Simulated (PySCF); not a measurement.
# SiH (SMILES [SiH]): UCCSD(T)/def2-SVP

What is the vertical ionisation energy of SiH at UCCSD(T)/def2-SVP? The job is set up through a Python script.

Program for the calculation: PySCF 2.14.0.

14 further runs of the same task are left out: 1 that didn't finish, 13 set aside as unsound or not needed.

**What is known from experiment.**

Silylidyne, SiH: measured properties of the free radical

All values refer to the gas-phase diatomic molecule and, apart from the plasma measurement, describe its ground state. All are taken from reference works.

Electronic spectroscopy gives the rotational constant of the X ²Π state, B_e = 7.500 cm⁻¹ [5]. For ²⁸SiH this constant corresponds to the compiled bond lengths, which are 1.520 Å [2] and 1.521 Å [3].

For the vibration, molecular spectroscopy gives a harmonic wavenumber ω_e of 2045 cm⁻¹ for ²⁸SiH [4], while another compilation has 2041.8 cm⁻¹ [2]. Both are harmonic constants, so they compare directly with a calculated harmonic frequency and not with an anharmonic fundamental.

Laser-induced fluorescence detects the radical in silane or disilane plasmas, where it is excited from X ²Π to A ²Δ at 413 nm [6]. This corresponds to a photon energy of about 3.0 eV.

The compiled dissociation energy D₀ is 3.06 eV [4]. It is counted from the lowest vibrational level, so a well depth calculated without zero-point energy should be larger by roughly 0.13 eV, which far exceeds the last digit quoted.

Compiled thermochemical data give an enthalpy of formation from the elements of 376.6 ± 8.4 kJ/mol at 298 K [1]. That uncertainty, nearly 0.1 eV, limits how closely the value can test a calculated energy.

Sources

[1] a printed reference work, on enthalpies of formation of free radicals
[2] a printed reference work, on ab initio calculations of small molecule properties
[3] a printed reference work, on bond force constants and lengths of diatomic molecules
[4] a printed reference work, on spectroscopic constants of diatomic molecules
[5] a printed reference work, on spectroscopic constants of diatomic molecules
[6] a printed reference work, on laser-induced fluorescence detection of plasma species

This is context; the session makes no direct comparison.

## Step 1: The molecule

SiH: 2 atoms, total charge 0, spin state doublet. As SMILES, `[SiH]`. The coordinates come from a GFN2-xTB relaxation.

Bond lengths: Si1–H2 1.517 Å.

## Step 2: The energy at UCCSD(T)/def2-SVP

run.py reads:

```python
from pyscf import gto, cc

mol = gto.Mole()
mol.atom = [
    ('Si', (0.000000, 0.000000, 0.000000)),
    ('H', (0.000000, 0.000000, 1.516560)),
]
mol.basis = 'def2-svp'
mol.verbose = 4
mol.spin = 1
mol.max_memory = 1860
mol.build()

hf = mol.UHF()
hf.conv_tol = 1e-10
hf.kernel()
if not hf.converged:
    hf = hf.newton().run(hf.mo_coeff, hf.mo_occ)

mycc = cc.CCSD(hf, frozen=5)
mycc.kernel()
e_t = mycc.ccsd_t()
e_final = mycc.e_tot + e_t
print('E(%s) = %.9f' % ('CCSD(T)', e_final))
```

Launch:

```
$ OMP_NUM_THREADS=1 python run.py
```

Log:

```text
PySCF version 2.14.0

[INPUT] num. atoms = 2
[INPUT] num. electrons = 15
[INPUT] charge = 0
[INPUT] spin (= nelec alpha-beta = 2S) = 1
[INPUT] symmetry False subgroup None
[INPUT] Mole.unit = angstrom
[INPUT] Symbol           X                Y                Z      unit          X                Y                Z       unit  Magmom
[INPUT]  1 Si     0.000000000000   0.000000000000   0.000000000000 AA    0.000000000000   0.000000000000   0.000000000000 Bohr   0.0
[INPUT]  2 H      0.000000000000   0.000000000000   1.516560000000 AA    0.000000000000   0.000000000000   2.865883051470 Bohr   0.0

nuclear repulsion = 4.88505628058237
number of shells = 11
number of NR pGTOs = 43
number of NR cGTOs = 23
basis = def2-svp
ecp = {}

[... 18 lines left out ...]
[... the frontier-level lines of each cycle are left out ...]
[... 48 lines left out ...]
converged SCF energy = -289.333997463071  <S^2> = 0.76430254  2S+1 = 2.0142518
[... 12 lines left out ...]
Init t2, MP2 energy = -0.0636308633436354
[... 12 lines left out ...]
UCCSD converged
[... 2 lines left out ...]
E(CCSD(T)) = -289.422610677
```

It took 0.93 s on 1 thread of Arm Neoverse V1, shared host; peak memory 0.12 GiB.

## Step 3: The singlet cation at the same level

input.py reads:

```python
from pyscf import gto, scf, cc

mol = gto.M(
    atom='''
Si   0.000000   0.000000   0.000000
H    0.000000   0.000000   1.516560
''',
    max_memory=1860,
    spin=0,
    verbose=3,
    charge=1,
    basis='def2-svp',
)

mf = scf.RHF(mol)
mf.conv_tol = 1e-10
mf.kernel()
if not mf.converged:
    mf = mf.newton().run(mf.mo_coeff, mf.mo_occ)

mycc = cc.CCSD(mf, frozen=5)
mycc.kernel()
e_t = mycc.ccsd_t()
energy = mycc.e_tot + e_t
print('E = %.10f Eh' % energy)
```

Launch:

```
$ OMP_NUM_THREADS=1 python input.py
```

Log:

```text
converged SCF energy = -289.058799531926
E(CCSD) = -289.1403433798264  E_corr = -0.08154384790045528
CCSD(T) correction = -0.00112581947776826
E = -289.1414691993 Eh
```

It took 0.7 s on 1 thread of Arm Neoverse V1, shared host; peak memory 0.1 GiB.

## Step 4: What came out

Level: UCCSD(T)/def2-SVP, 5 core orbitals frozen.

| quantity | value |
| --- | --- |
| doublet SiH: total energy | -289.42261 Eh |
| doublet SiH: dipole moment (Hartree–Fock density) | 0.36 D |
| doublet SiH: HOMO energy (Hartree–Fock orbitals) (highest over α and β) | -8.03 eV |
| doublet SiH: LUMO energy (Hartree–Fock orbitals) (lowest over α and β) | 0.18 eV |
| doublet SiH: correlation energy (5 core orbitals frozen) | -88.6 mEh |
| doublet SiH: (T) correction | -1.62 mEh |
| doublet SiH: ⟨S²⟩ of the reference determinant | 0.764 |
| doublet SiH: T1 diagnostic | 0.016 |
| singlet cation: total energy | -289.14147 Eh |
| singlet cation: HOMO energy (Hartree–Fock orbitals) | -17.98 eV |
| singlet cation: LUMO energy (Hartree–Fock orbitals) | -6.98 eV |
| singlet cation: HOMO–LUMO gap (Hartree–Fock orbitals) | 11.00 eV |
| singlet cation: correlation energy (5 core orbitals frozen) | -82.7 mEh |
| singlet cation: (T) correction | -1.13 mEh |
| singlet cation: T1 diagnostic | 0.012 |
| vertical ionisation energy (to the singlet cation) | 7.650 eV |

**Reading.** The vertical ionisation energy comes to 7.65 eV (738 kJ/mol). Only the singlet of the ionised species was computed; a triplet could lie lower. The triples (doublet SiH) make up 1.8 % of the correlation energy. The triples (singlet cation) make up 1.4 % of the correlation energy.
